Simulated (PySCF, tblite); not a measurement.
# C₅H₆: changes of charge, electronic excitations, EPR parameters, part 2 of 4

tblite 0.8.0 and PySCF 2.14.0. Atoms count from 0. The steps go on from the part before.

## Step 9: Harmonic vibrations with GFN2-xTB

What the job is given:

```
{"job": {"kind": "ir", "xc": "GFN2-xTB", "basis": "xTB"}, "charge": 1, "multiplicity": 2}
C     -1.080188     0.718055    -0.212506
C      0.247297     1.137877    -0.164742
C      1.126381    -0.023373     0.091053
C      0.166730    -1.145101     0.180898
C     -1.129099    -0.667942    -0.003704
H     -1.931839     1.354471    -0.382088
H      0.598074     2.149374    -0.291660
H      1.725359     0.094493     1.003313
H      1.875087    -0.170121    -0.697968
H      0.445455    -2.170725     0.362415
H     -2.024152    -1.266217     0.011534
```

What it wrote:

```text
mode    cm-1     km/mol
  1     225.3      4.24
  2     357.7      0.00
  3     607.2    102.44
  4     738.9      0.00
  5     760.6      3.68
  6     766.6      0.22
  7     815.9      2.45
  8     878.9      8.74
  9     890.5      0.00
 10     953.0     22.75
 11     987.2     50.21
 12     997.8      0.00
 13    1045.1      1.32
 14    1073.9      0.31
 15    1123.1      5.44
 16    1177.7      5.55
 17    1241.2      4.83
 18    1290.6    215.82
 19    1359.8    139.76
 20    1381.8      3.21
 21    1409.7     24.50
 22    2898.4     37.76
 23    2945.3     37.33
 24    3108.0     28.73
 25    3110.7     12.53
 26    3129.2     25.22
 27    3139.7     23.54
ZPE 229.765  H(298)-E 244.318  G(298)-E 159.014 kJ/mol  S 286.11 J/(mol K)
```

Hardware: 1 thread of Arm Neoverse V1, shared host.

The strongest bands and the atoms that carry them (share of the mass-weighted mode):

```
cm⁻¹  km/mol                               atoms
 607   102.4  H6 24 %, H9 24 %, H7 15 %, H8 15 %
 987    50.2           H6 28 %, H9 27 %, C2 19 %
1291   215.8                    H8 41 %, H7 41 %
1360   139.8  C4 26 %, C0 25 %, C3 14 %, C1 13 %
2898    37.8                    H7 47 %, H8 45 %
2945    37.3                    H8 49 %, H7 46 %
3108    28.7                    H9 62 %, H6 24 %
3129    25.2                   H10 47 %, H5 40 %
```

## Step 10: Relaxing the molecule at PBE0-D3(BJ)/def2-SVP

This step treats C5H6+ (doublet), labelled `[CH]1C=CC[CH+]1` (the label fixes atoms and charge, not where charge and spin sit).

Settings changed since step 9:

```diff
@@ -1,2 +1,2 @@
-{"job": {"kind": "ir", "xc": "GFN2-xTB", "basis": "xTB"}, "charge": 1, "multiplicity": 2}
+{"job": {"xc": "PBE0", "basis": "def2-SVP", "d3": "d3bj", "grid": 1, "kind": "geom"}, "charge": 1, "multiplicity": 2}
 C     -1.080188     0.718055    -0.212506
```

What it wrote:

```text
step   0  E = -193.43134390  max force = 0.010877
step   1  E = -193.43230856  max force = 0.002212
step   2  E = -193.43232077  max force = 0.000054
optimisation converged
```

Run time: 13 s. Hardware: 1 thread of Arm Neoverse V1, shared host.

The steps of the relaxation:

```
step  energy from step 0 (eV)  largest force component (eV/Å)
   0                   0.0000                          0.5593
   1                  -0.0262                          0.1137
   2                  -0.0266                          0.0028
```

Distances of close pairs at the start and the end, largest changes first:

```
  bond  before (Å)  after (Å)  change (Å)
 C0–H5       1.077      1.092      +0.016
 C1–H6       1.078      1.094      +0.016
C4–H10       1.077      1.092      +0.015
 C3–H9       1.078      1.094      +0.015
 C2–H8       1.098      1.108      +0.011
 C2–H7       1.098      1.109      +0.011
 C3–C4       1.393      1.401      +0.008
 C0–C1       1.393      1.401      +0.008
```

The final coordinates are the input of the step that follows.

```
                         at the end point                value
  point group (found at 0.08 Å tolerance)                  C2v
rotational constants (GHz, main isotopes)  8.566, 8.091, 4.269
                                     ⟨S²⟩                0.769
```

## Step 11: Harmonic vibrations (C₅H₆+ (doublet), [CH]1C=CC[CH+]1): PBE0-D3(BJ)/def2-SVP

What the job is given:

```
{"job": {"xc": "PBE0", "basis": "def2-SVP", "d3": "d3bj", "grid": 2, "kind": "hessian"}, "charge": 1, "multiplicity": 2}
C     -1.085604     0.719263    -0.210247
C      0.249798     1.140967    -0.161752
C      1.134518    -0.022824     0.090425
C      0.171660    -1.147890     0.179790
C     -1.133118    -0.670539    -0.003021
H     -1.947719     1.367540    -0.381701
H      0.595722     2.170583    -0.289538
H      1.739532     0.094193     1.011918
H      1.886941    -0.168015    -0.710540
H      0.446708    -2.190613     0.361920
H     -2.038361    -1.281380     0.013501
```

What it wrote:

```text
coarse grid: 9152 points
cycle   1  E = -193.3900549842  dE =  8.871e-01  |g| = 1.329e-01  |ddm| = 2.463e+00
cycle   2  E = -193.3935057129  dE = -3.451e-03  |g| = 1.353e-01  |ddm| = 3.808e-01
cycle   3  E = -193.4024262781  dE = -8.921e-03  |g| = 3.044e-02  |ddm| = 1.425e-01
cycle   4  E = -193.4029416411  dE = -5.154e-04  |g| = 1.861e-02  |ddm| = 5.035e-02
cycle   5  E = -193.4031690955  dE = -2.275e-04  |g| = 3.450e-03  |ddm| = 2.352e-02
cycle   6  E = -193.4032020899  dE = -3.299e-05  |g| = 1.376e-03  |ddm| = 1.180e-02
cycle   7  E = -193.4032055086  dE = -3.419e-06  |g| = 5.452e-04  |ddm| = 4.425e-03
final grid: 88272 points
cycle   8  E = -193.4323249952  dE = -1.934e-05  |g| = 3.244e-03  |ddm| = 1.639e-02
cycle   9  E = -193.4323251678  dE = -1.726e-07  |g| = 3.310e-03  |ddm| = 6.417e-03
cycle  10  E = -193.4323310579  dE = -5.890e-06  |g| = 1.612e-04  |ddm| = 3.173e-03
cycle  11  E = -193.4323310664  dE = -8.519e-09  |g| = 1.154e-04  |ddm| = 2.711e-04
cycle  12  E = -193.4323310738  dE = -7.408e-09  |g| = 2.174e-05  |ddm| = 1.387e-04
cycle  13  E = -193.4323310744  dE = -6.183e-10  |g| = 1.124e-05  |ddm| = 4.468e-05
cycle  14  E = -193.4323310745  dE = -1.198e-10  |g| = 5.446e-06  |ddm| = 1.975e-05
cycle  15  E = -193.4323310746  dE = -4.047e-11  |g| = 1.648e-06  |ddm| = 1.542e-05
converged SCF energy = -193.4323310746

mode    cm-1
  1     270.8
  2     427.2
  3     623.0
  4     801.3
  5     801.9
  6     812.4
  7     879.0
  8     938.2
  9     977.4
 10     987.1
 11    1022.0
 12    1077.3
 13    1108.7
 14    1128.6
 15    1129.3
 16    1288.6
 17    1326.2
 18    1366.1
 19    1473.5
 20    1473.9
 21    1520.5
 22    3044.6
 23    3079.4
 24    3242.1
 25    3247.4
 26    3257.2
 27    3266.7
ZPE 242.664  H(298)-E 256.465  G(298)-E 172.381 kJ/mol  S 282.02 J/(mol K)
```

Run time: 4.6 min. Hardware: 1 thread of Arm Neoverse V1, shared host; peak memory 1.6 GiB.

Zero-point energy 242.66 kJ/mol (xTB gave 229.76).

## Step 12: Single point (C5H6): wB97X-D3(BJ)/ma-def2-TZVP

Geometry: PBE0-D3(BJ)/def2-SVP, that of another charge or spin state.

Settings changed since step 11:

```diff
@@ -1,2 +1,2 @@
-{"job": {"xc": "PBE0", "basis": "def2-SVP", "d3": "d3bj", "grid": 2, "kind": "hessian"}, "charge": 1, "multiplicity": 2}
+{"job": {"kind": "sp", "xc": "wB97X", "basis": "ma-def2-TZVP", "d3": "d3bj", "grid": 2}, "charge": 0, "multiplicity": 1}
 C     -1.085604     0.719263    -0.210247
```

What it wrote:

```text
coarse grid: 9152 points
cycle   1  E = -194.2582377605  dE =  9.201e-01  |g| = 2.358e-01  |ddm| = 2.545e+00
cycle   2  E = -194.2733832937  dE = -1.515e-02  |g| = 1.289e-01  |ddm| = 4.576e-01
cycle   3  E = -194.2773733541  dE = -3.990e-03  |g| = 4.016e-02  |ddm| = 1.576e-01
cycle   4  E = -194.2778555386  dE = -4.822e-04  |g| = 1.282e-02  |ddm| = 7.931e-02
cycle   5  E = -194.2778995078  dE = -4.397e-05  |g| = 4.033e-03  |ddm| = 1.673e-02
cycle   6  E = -194.2779076869  dE = -8.179e-06  |g| = 8.961e-04  |ddm| = 9.969e-03
final grid: 88272 points
cycle   7  E = -194.2614173129  dE = -3.662e-05  |g| = 2.341e-03  |ddm| = 6.727e-02
cycle   8  E = -194.2614182577  dE = -9.448e-07  |g| = 1.602e-03  |ddm| = 6.330e-03
cycle   9  E = -194.2614188644  dE = -6.068e-07  |g| = 2.929e-04  |ddm| = 1.612e-03
cycle  10  E = -194.2614188983  dE = -3.390e-08  |g| = 1.686e-04  |ddm| = 6.963e-04
cycle  11  E = -194.2614189077  dE = -9.385e-09  |g| = 4.219e-05  |ddm| = 1.979e-04
converged SCF energy = -194.2614189077
```

Wall time 10 s (1 thread of Arm Neoverse V1, shared host); peak memory 0.67 GiB.

## Step 13: Single point (C₅H₆+ (doublet), [CH]1C=CC[CH+]1): wB97X-D3(BJ)/ma-def2-TZVP

Geometry: PBE0-D3(BJ)/def2-SVP.

Settings changed since step 12:

```diff
@@ -1,2 +1,2 @@
-{"job": {"kind": "sp", "xc": "wB97X", "basis": "ma-def2-TZVP", "d3": "d3bj", "grid": 2}, "charge": 0, "multiplicity": 1}
+{"job": {"kind": "sp", "xc": "wB97X", "basis": "ma-def2-TZVP", "d3": "d3bj", "grid": 2}, "charge": 1, "multiplicity": 2}
 C     -1.085604     0.719263    -0.210247
```

What it wrote:

```text
final grid: 88272 points
cycle   1  E = -193.9493984449  dE = -2.575e-02  |g| = 1.710e-01  |ddm| = 3.366e-01
cycle   2  E = -193.9573493539  dE = -7.951e-03  |g| = 1.156e-01  |ddm| = 2.213e-01
cycle   3  E = -193.9638389352  dE = -6.490e-03  |g| = 9.259e-03  |ddm| = 8.566e-02
cycle   4  E = -193.9640131391  dE = -1.742e-04  |g| = 6.083e-03  |ddm| = 1.765e-02
cycle   5  E = -193.9641037276  dE = -9.059e-05  |g| = 3.028e-03  |ddm| = 1.155e-02
cycle   6  E = -193.9641322953  dE = -2.857e-05  |g| = 8.374e-04  |ddm| = 7.564e-03
cycle   7  E = -193.9641349369  dE = -2.642e-06  |g| = 2.445e-04  |ddm| = 3.023e-03
cycle   8  E = -193.9641350834  dE = -1.465e-07  |g| = 1.126e-04  |ddm| = 6.656e-04
cycle   9  E = -193.9641351007  dE = -1.729e-08  |g| = 3.312e-05  |ddm| = 2.426e-04
cycle  10  E = -193.9641351032  dE = -2.469e-09  |g| = 7.998e-06  |ddm| = 9.754e-05
converged SCF energy = -193.9641351032
```

It took 21 s on 1 thread of Arm Neoverse V1, shared host; peak memory 0.8 GiB.

## Step 14: Single point (C₅H₆): wB97X-D3(BJ)/ma-def2-TZVP in acetonitrile

Geometry: PBE0-D3(BJ)/def2-SVP.

What the job is given:

```
{"job": {"kind": "sp", "xc": "wB97X", "basis": "ma-def2-TZVP", "d3": "d3bj", "grid": 2, "solvent": "acetonitrile"}, "charge": 0, "multiplicity": 1}
C     -1.051439     0.747793    -0.206937
C      0.234175     1.158636    -0.159357
C      1.113691    -0.024097     0.093842
C      0.152402    -1.166228     0.183899
C     -1.102406    -0.699209     0.006679
H     -1.923815     1.381582    -0.376879
H      0.598268     2.179423    -0.282215
H      1.706398     0.092004     1.020998
H      1.855006    -0.169575    -0.714609
H      0.444057    -2.201529     0.364938
H     -2.018079    -1.293350     0.018113
```

What it wrote:

```text
final grid: 88272 points
cycle   1  E = -194.2742245555  dE = -3.285e-04  |g| = 1.323e-02  |ddm| = 3.044e-01
cycle   2  E = -194.2742664940  dE = -4.194e-05  |g| = 9.081e-03  |ddm| = 7.959e-02
cycle   3  E = -194.2742879504  dE = -2.146e-05  |g| = 1.655e-03  |ddm| = 1.044e-02
cycle   4  E = -194.2742897599  dE = -1.809e-06  |g| = 8.864e-04  |ddm| = 1.139e-02
cycle   5  E = -194.2742900171  dE = -2.572e-07  |g| = 1.382e-04  |ddm| = 1.634e-03
cycle   6  E = -194.2742900286  dE = -1.154e-08  |g| = 2.972e-05  |ddm| = 1.225e-03
cycle   7  E = -194.2742900292  dE = -6.083e-10  |g| = 1.274e-05  |ddm| = 1.923e-04
converged SCF energy = -194.2742900292
```

Run time: 10 s. Hardware: 1 thread of Arm Neoverse V1, shared host; peak memory 0.79 GiB.

## Step 15: Single point (C5H6+ (doublet), [CH]1C=CC[CH+]1): wB97X-D3(BJ)/ma-def2-TZVP in acetonitrile

Geometry: PBE0-D3(BJ)/def2-SVP.

What the job is given:

```
{"job": {"kind": "sp", "xc": "wB97X", "basis": "ma-def2-TZVP", "d3": "d3bj", "grid": 2, "solvent": "acetonitrile"}, "charge": 1, "multiplicity": 2}
C     -1.085604     0.719263    -0.210247
C      0.249798     1.140967    -0.161752
C      1.134518    -0.022824     0.090425
C      0.171660    -1.147890     0.179790
C     -1.133118    -0.670539    -0.003021
H     -1.947719     1.367540    -0.381701
H      0.595722     2.170583    -0.289538
H      1.739532     0.094193     1.011918
H      1.886941    -0.168015    -0.710540
H      0.446708    -2.190613     0.361920
H     -2.038361    -1.281380     0.013501
```

What it wrote:

```text
final grid: 88272 points
cycle   1  E = -194.0544517182  dE = -1.402e-04  |g| = 4.608e-03  |ddm| = 9.264e-02
cycle   2  E = -194.0544639975  dE = -1.228e-05  |g| = 3.057e-03  |ddm| = 2.570e-02
cycle   3  E = -194.0544692977  dE = -5.300e-06  |g| = 7.775e-04  |ddm| = 4.121e-03
cycle   4  E = -194.0544700950  dE = -7.973e-07  |g| = 1.968e-04  |ddm| = 4.358e-03
cycle   5  E = -194.0544701735  dE = -7.854e-08  |g| = 1.198e-04  |ddm| = 4.278e-04
cycle   6  E = -194.0544702082  dE = -3.466e-08  |g| = 3.510e-05  |ddm| = 3.830e-04
cycle   7  E = -194.0544702131  dE = -4.893e-09  |g| = 1.459e-05  |ddm| = 1.139e-04
converged SCF energy = -194.0544702131
```

Wall time 16 s (1 thread of Arm Neoverse V1, shared host); peak memory 0.79 GiB.

## Step 16: Changes of charge: wB97X-D3(BJ)/ma-def2-TZVP

This step combines the energies above: geometries from PBE0-D3(BJ)/def2-SVP, zero-point and thermal terms from PBE0-D3(BJ)/def2-SVP.

What the job is given:

```
{"job": {"kind": "rx", "dirs": [1], "geom": {"xc": "PBE0", "basis": "def2-SVP", "d3": "d3bj", "grid": 1}, "hess": 1, "level": {"xc": "wB97X", "basis": "ma-def2-TZVP", "d3": "d3bj", "solvents": ["acetonitrile"]}}, "charge": 0, "multiplicity": 1}
C     -1.051439     0.747793    -0.206937
C      0.234175     1.158636    -0.159357
C      1.113691    -0.024097     0.093842
C      0.152402    -1.166228     0.183899
C     -1.102406    -0.699209     0.006679
H     -1.923815     1.381582    -0.376879
H      0.598268     2.179423    -0.282215
H      1.706398     0.092004     1.020998
H      1.855006    -0.169575    -0.714609
H      0.444057    -2.201529     0.364938
H     -2.018079    -1.293350     0.018113
```

Output (the driver's rows laid out field by field):

```text
ionisation and electron attachment, wB97X-D3(BJ)/ma-def2-TZVP // PBE0-D3(BJ)/def2-SVP

row 1
  change                  oxidation
  charge                  1
  multiplicity            2
  vertical_ev             8.4881
  vertical_s2             0.769
  formula                 C5H6
  smiles                  [CH]1C=CC[CH+]1
  kept                    yes
  pieces                  1
  point_group             C2v
  adiabatic_electronic_ev 8.3347
  adiabatic_ev            8.3222
  free_energy_ev          8.3003
  s2                      0.773
  bonds_moved             0 4 1.464 1.406; 3 4 1.351 1.401; 0 1 1.351 1.401; 2 3 1.496 1.484
  spin_on                 3 C 0.475; 1 C 0.475
  charge_moved            1 C 0.214; 3 C 0.214; 4 C 0.099; 0 C 0.099
  vertical_back_ev        8.0895
  relaxation_parent_ev    0.2452
  relaxation_ion_ev       0.1534
  reorganisation_ev       0.3986
  solution                solvent acetonitrile, absolute_potential_v 5.9472, solvation_parent_kj -10.13, solvation_ion_kj -237.17
```

It took 8.7 min on 1 thread of Arm Neoverse V1, shared host; peak memory 0.79 GiB.

Energy taken up on oxidation, or given off on reduction (eV; adiabatic with zero-point energy):

```
                    change          product  vertical  adiabatic  free energy  reorganisation  ⟨S²⟩
oxidation (multiplicity 2)  [CH]1C=CC[CH+]1      8.49       8.32         8.30            0.40  0.77
```

On oxidation to multiplicity 2 charge changes most on C1 (+0.21 e), C3 (+0.21 e), C4 (+0.10 e); the spin sits on C3 (0.47), C1 (0.47); the bond C0–C4 goes from 1.464 to 1.406 Å; the absolute potential is 5.95 V in acetonitrile.

## Step 17: Electronic excitations: TDDFT PBE0/def2-SVPD

Settings changed since step 16:

```diff
@@ -1,2 +1,2 @@
-{"job": {"kind": "rx", "dirs": [1], "geom": {"xc": "PBE0", "basis": "def2-SVP", "d3": "d3bj", "grid": 1}, "hess": 1, "level": {"xc": "wB97X", "basis": "ma-def2-TZVP", "d3": "d3bj", "solvents": ["acetonitrile"]}}, "charge": 0, "multiplicity": 1}
+{"job": {"kind": "uv", "xc": "PBE0", "basis": "def2-SVPD", "nstates": 6, "ntriplets": 0}, "charge": 0, "multiplicity": 1}
 C     -1.051439     0.747793    -0.206937
```

With the program's defaults for keys left out, this is: TDDFT PBE0/def2-SVPD, vertical, gas phase, core orbitals frozen in the response.

What it wrote:

```text
coarse grid: 9152 points
cycle   1  E = -193.6728457417  dE =  6.420e-01  |g| = 3.316e-01  |ddm| = 5.458e+00
cycle   2  E = -193.6644666951  dE =  8.379e-03  |g| = 3.860e-01  |ddm| = 1.319e+00
cycle   3  E = -193.7051862170  dE = -4.072e-02  |g| = 2.582e-02  |ddm| = 6.439e-01
cycle   4  E = -193.7052162807  dE = -3.006e-05  |g| = 2.288e-02  |ddm| = 1.087e-01
cycle   5  E = -193.7053448016  dE = -1.285e-04  |g| = 6.464e-03  |ddm| = 5.512e-02
cycle   6  E = -193.7053558869  dE = -1.109e-05  |g| = 5.444e-04  |ddm| = 1.338e-02
cycle   7  E = -193.7053559548  dE = -6.793e-08  |g| = 1.741e-04  |ddm| = 1.233e-03
final grid: 88272 points
cycle   8  E = -193.7352850434  dE = -2.042e-05  |g| = 6.120e-03  |ddm| = 9.734e-02
cycle   9  E = -193.7352813964  dE =  3.647e-06  |g| = 7.260e-03  |ddm| = 2.220e-02
cycle  10  E = -193.7352956120  dE = -1.422e-05  |g| = 2.529e-04  |ddm| = 1.201e-02
cycle  11  E = -193.7352956226  dE = -1.060e-08  |g| = 1.401e-04  |ddm| = 9.103e-04
cycle  12  E = -193.7352956273  dE = -4.739e-09  |g| = 4.498e-05  |ddm| = 3.208e-04
cycle  13  E = -193.7352956278  dE = -5.466e-10  |g| = 6.640e-06  |ddm| = 1.118e-04
converged SCF energy = -193.7352956278

Static polarisability (au): isotropic 56.146, principal 39.962 62.177 66.299

Singlet excitations
state   eV       nm        f      main configurations
  1   5.1301    241.7   0.08417   H->L 0.98
  2   6.2685    197.8   0.00000   H->L+1 0.99
  3   6.6853    185.5   0.00712   H-1->L 0.55, H->L+4 0.45
  4   6.9812    177.6   0.04284   H->L+3 0.99
  5   6.9826    177.6   0.00001   H->L+2 0.99
  6   7.6072    163.0   0.00000   H->L+5 0.98
```

Wall time 10 s (1 thread of Arm Neoverse V1, shared host); peak memory 0.71 GiB.

Frontier orbitals and where they lie:

```
orbital      eV                      atoms
 HOMO−3  -10.19  C2 27 %, C3 21 %, C1 21 %
 HOMO−2  -10.15  C2 20 %, C0 19 %, C4 19 %
 HOMO−1   -8.58  C0 25 %, C4 25 %, C2 12 %
   HOMO   -6.36  C3 26 %, C1 26 %, C4 17 %
   LUMO   -0.56  C3 20 %, C1 20 %, C4 17 %
 LUMO+1    1.15  C2 15 %, C3 13 %, C1 13 %
 LUMO+2    1.73  C0 14 %, C4 14 %, C2 14 %
```

With each of the 6 states as a Gaussian band of 0.4 eV half-width at 1/e, the curve within the window shown has maxima at 242 nm (ε 3,400), 179 nm (ε 1,900) L/(mol cm). Beyond the last state computed it falls off for lack of states. The curve at chosen wavelengths:

```json
{"nm": "157", "ε (L/mol/cm)": "8"}
{"nm": "162", "ε (L/mol/cm)": "96"}
{"nm": "166", "ε (L/mol/cm)": "377"}
{"nm": "171", "ε (L/mol/cm)": "1108"}
{"nm": "176", "ε (L/mol/cm)": "1805"}
{"nm": "180", "ε (L/mol/cm)": "1876"}
{"nm": "185", "ε (L/mol/cm)": "1380"}
{"nm": "189", "ε (L/mol/cm)": "858"}
{"nm": "194", "ε (L/mol/cm)": "378"}
{"nm": "199", "ε (L/mol/cm)": "138"}
{"nm": "203", "ε (L/mol/cm)": "61"}
{"nm": "208", "ε (L/mol/cm)": "57"}
{"nm": "213", "ε (L/mol/cm)": "168"}
{"nm": "217", "ε (L/mol/cm)": "391"}
{"nm": "222", "ε (L/mol/cm)": "909"}
{"nm": "227", "ε (L/mol/cm)": "1679"}
{"nm": "231", "ε (L/mol/cm)": "2364"}
{"nm": "236", "ε (L/mol/cm)": "3077"}
{"nm": "241", "ε (L/mol/cm)": "3401"}
{"nm": "245", "ε (L/mol/cm)": "3318"}
{"nm": "250", "ε (L/mol/cm)": "2864"}
{"nm": "254", "ε (L/mol/cm)": "2342"}
{"nm": "259", "ε (L/mol/cm)": "1659"}
{"nm": "264", "ε (L/mol/cm)": "1072"}
{"nm": "268", "ε (L/mol/cm)": "713"}
{"nm": "273", "ε (L/mol/cm)": "401"}
```

Ground-state properties from the same run:

```
           property  computed
  dipole moment (D)      0.51
polarisability (Å³)      8.32
 HOMO–LUMO gap (eV)      5.80
      −ε(HOMO) (eV)      6.36
```

(Continued in part 3 of 4.)
